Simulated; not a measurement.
# BrF (bromine fluoride) at SVWN5/STO-3G

What is the vertical ionisation energy of BrF (bromine fluoride) at SVWN5/STO-3G? 

The calculation is run with an electronic-structure code.

44 further runs of the same task are left out: 6 that didn't finish, 38 set aside as unsound or not needed.

**Experimental background.**

All values here are compiled ones for gaseous BrF, better suited to checking a calculation broadly than to fine tests.

The bond length is given as 1.76 Å, mainly from molecular spectroscopy [4], and as 1.7556 Å [5]. The second is an older value, slightly below the usual equilibrium length of 1.76 Å, so its last two digits should carry little weight.

The bond dissociation energy is 59.4 kcal/mol at 298 K [9]. The same figure recurs elsewhere [10][11] and counts once; it is old, and some later compilations give more. A static calculation without spin-orbit coupling should come out roughly 4 kcal/mol higher, mostly because of the splitting in atomic bromine. Zero-point energy, about 1 kcal/mol, is nearly cancelled by the thermal correction to 298 K.

The formation enthalpy is −58.6 kJ/mol at 298.15 K [1], −12.1 ± 0.4 kcal/mol (about −51 kJ/mol) at 0 K [3], and −93.8 kJ/mol in another compilation [2]. The first two agree once the heat content of the elements, chiefly condensed bromine, is allowed for. Combined with the enthalpies of the gaseous atoms, −58.6 kJ/mol also reproduces the dissociation energy above, whereas −93.8 kJ/mol would require a bond stronger by some 35 kJ/mol and is doubtful.

The dipole moment is listed as 1.42 D [6] and 1.29 D [7]. The lower figure is an old microwave value, and later measurements support the higher.

The ⁷⁹Br quadrupole coupling is 1089.0 MHz in magnitude [8], an old value that tests the size of the computed field gradient but not its sign.

Sources

[1] a printed reference work, on standard electrode potentials and thermochemical data tables
[2] a printed reference work, on standard thermodynamic properties of inorganic substances
[3] a printed reference work, on enthalpies of formation of small gas molecules
[4] a printed reference work, on bond energies and bond lengths of simple molecules
[5] a printed reference work, on bond force constants and lengths of diatomic molecules
[6] a printed reference work, on molecular shape, bond polarity and dipole moments
[7] a printed reference work, on preparation and properties of halogen fluorides
[8] a printed reference work, on nuclear quadrupole coupling in diatomic halides
[9] a printed reference work, on bond dissociation energies of gaseous molecules
[10] a printed reference work, on lone pairs, electronegativity and diatomic bond energies
[11] a printed reference work, on thermodynamic properties of gaseous interhalogen compounds

The runs below aren't set against these values.

## (1) The structure to begin with

The species is BrF (2 atoms), meant as a singlet with charge 0. SMILES: `FBr`. Geometry: relaxed at PBE0-D4/def2-TZVP.

Bond lengths: F1–Br2 1.754 Å.

## (2) The energy at SVWN5/STO-3G

File molecule.yaml:

```yaml
crystal:
  periodic: [false, false, false]
  atoms:
    - {symbol: F, position_ang: [-0.000000, -0.000000, 0.023210]}
    - {symbol: Br, position_ang: [0.000000, 0.000000, 1.776730]}
basis:
  gaussian:
    orbitals: STO-3G
hamiltonian:
  xc: {name: SVWN5}
accuracy: high
```

Started as:

```sh
$ dft run molecule.yaml --threads 1 --pin off --max-ram 3480MiB --events-out events.jsonl --progress --plain --runs-dir runs
```

The log of the run:

```text
Warning: RAYON_NUM_THREADS=1 ignored (pool sized by the plan → 1); use --threads N
Functional definition: SVWN5
  name "SVWN5"
  exchange = slater_x
  correlation = vwn5_c
296 factors; integrals over basis functions are off by at most 8.4e-9 eV
mean field evaluation 1: about -71835.3164 eV, gradient 6.0e0 eV
mean field evaluation 2: about -71835.3222 eV, gradient 5.6e0 eV
mean field evaluation 4: about -71835.4517 eV, gradient 3.6e-2 eV
mean field evaluation 8: about -71835.4387 eV, gradient 1.4e-4 eV
mean field -71835.43866417 eV, -2639.9036790991 hartree, gradient 4.0e-9 eV, S^2 0.000000; 0 other end points of the search recorded, 0 dependent functions left out
reference -71835.43866500 eV, -2639.9036791297 hartree; 22, 22 occupied and 1, 1 virtual orbitals, 296 factors
Total energy: -71835.43866500 eV, -2639.9036791297 hartree
```

Wall time 0.26 s (1 thread of Intel Xeon 6975P-C (Granite Rapids), shared host).

## (3) The doublet cation at the same level

File in.yaml:

```yaml
crystal:
  periodic: [false, false, false]
  atoms:
    - symbol: F
      position_ang: [-0.000000, -0.000000, 0.023210]
    - symbol: Br
      position_ang: [0.000000, 0.000000, 1.776730]
basis:
  gaussian:
    orbitals: STO-3G
magnetization:
  spin_polarized: true
  initial_magnetization: 1
hamiltonian:
  xc: {name: SVWN5}
total_charge: 1
accuracy: high
```

Started as:

```sh
$ dft run in.yaml --threads 1 --pin off --max-ram 3480MiB --events-out events.jsonl --progress --plain --runs-dir runs
```

The log of the run:

```text
Warning: RAYON_NUM_THREADS=1 ignored (pool sized by the plan → 1); use --threads N
[... 4 set-up lines as earlier in the session ...]
296 factors; integrals over basis functions are off by at most 8.4e-9 eV
mean field evaluation 1: about -71821.6050 eV, gradient 2.2e1 eV
mean field evaluation 2: about -71797.5454 eV, gradient 4.2e1 eV
mean field evaluation 4: about -71826.0783 eV, gradient 1.0e1 eV
mean field evaluation 8: about -71826.9084 eV, gradient 9.9e-2 eV
mean field evaluation 16: about -71826.8967 eV, gradient 3.9e-1 eV
mean field evaluation 32: about -71826.8953 eV, gradient 1.6e-4 eV
mean field -71826.89530904 eV, -2639.5897165889 hartree, gradient 1.4e-8 eV, S^2 0.750092; 1 other end points of the search recorded, 0 dependent functions left out
reference -71826.89530983 eV, -2639.5897166181 hartree; 22, 21 occupied and 1, 2 virtual orbitals, 296 factors
Total energy: -71826.89530983 eV, -2639.5897166181 hartree
```

It took 0.68 s on 1 thread of Intel Xeon 6975P-C (Granite Rapids), shared host.

## (4) Summary of results

Level: SVWN5/STO-3G.

| quantity | value |
| --- | --- |
| singlet BrF: total energy | -2639.90368 Eh |
| doublet cation: total energy | -2639.58972 Eh |
| doublet cation: ⟨S²⟩ | 0.750 |
| vertical ionisation energy (to the doublet cation) | 8.543 eV |

**Reading.** The vertical ionisation energy comes to 8.54 eV (824 kJ/mol). In a minimal basis such a difference can be off by several eV, whatever the method.
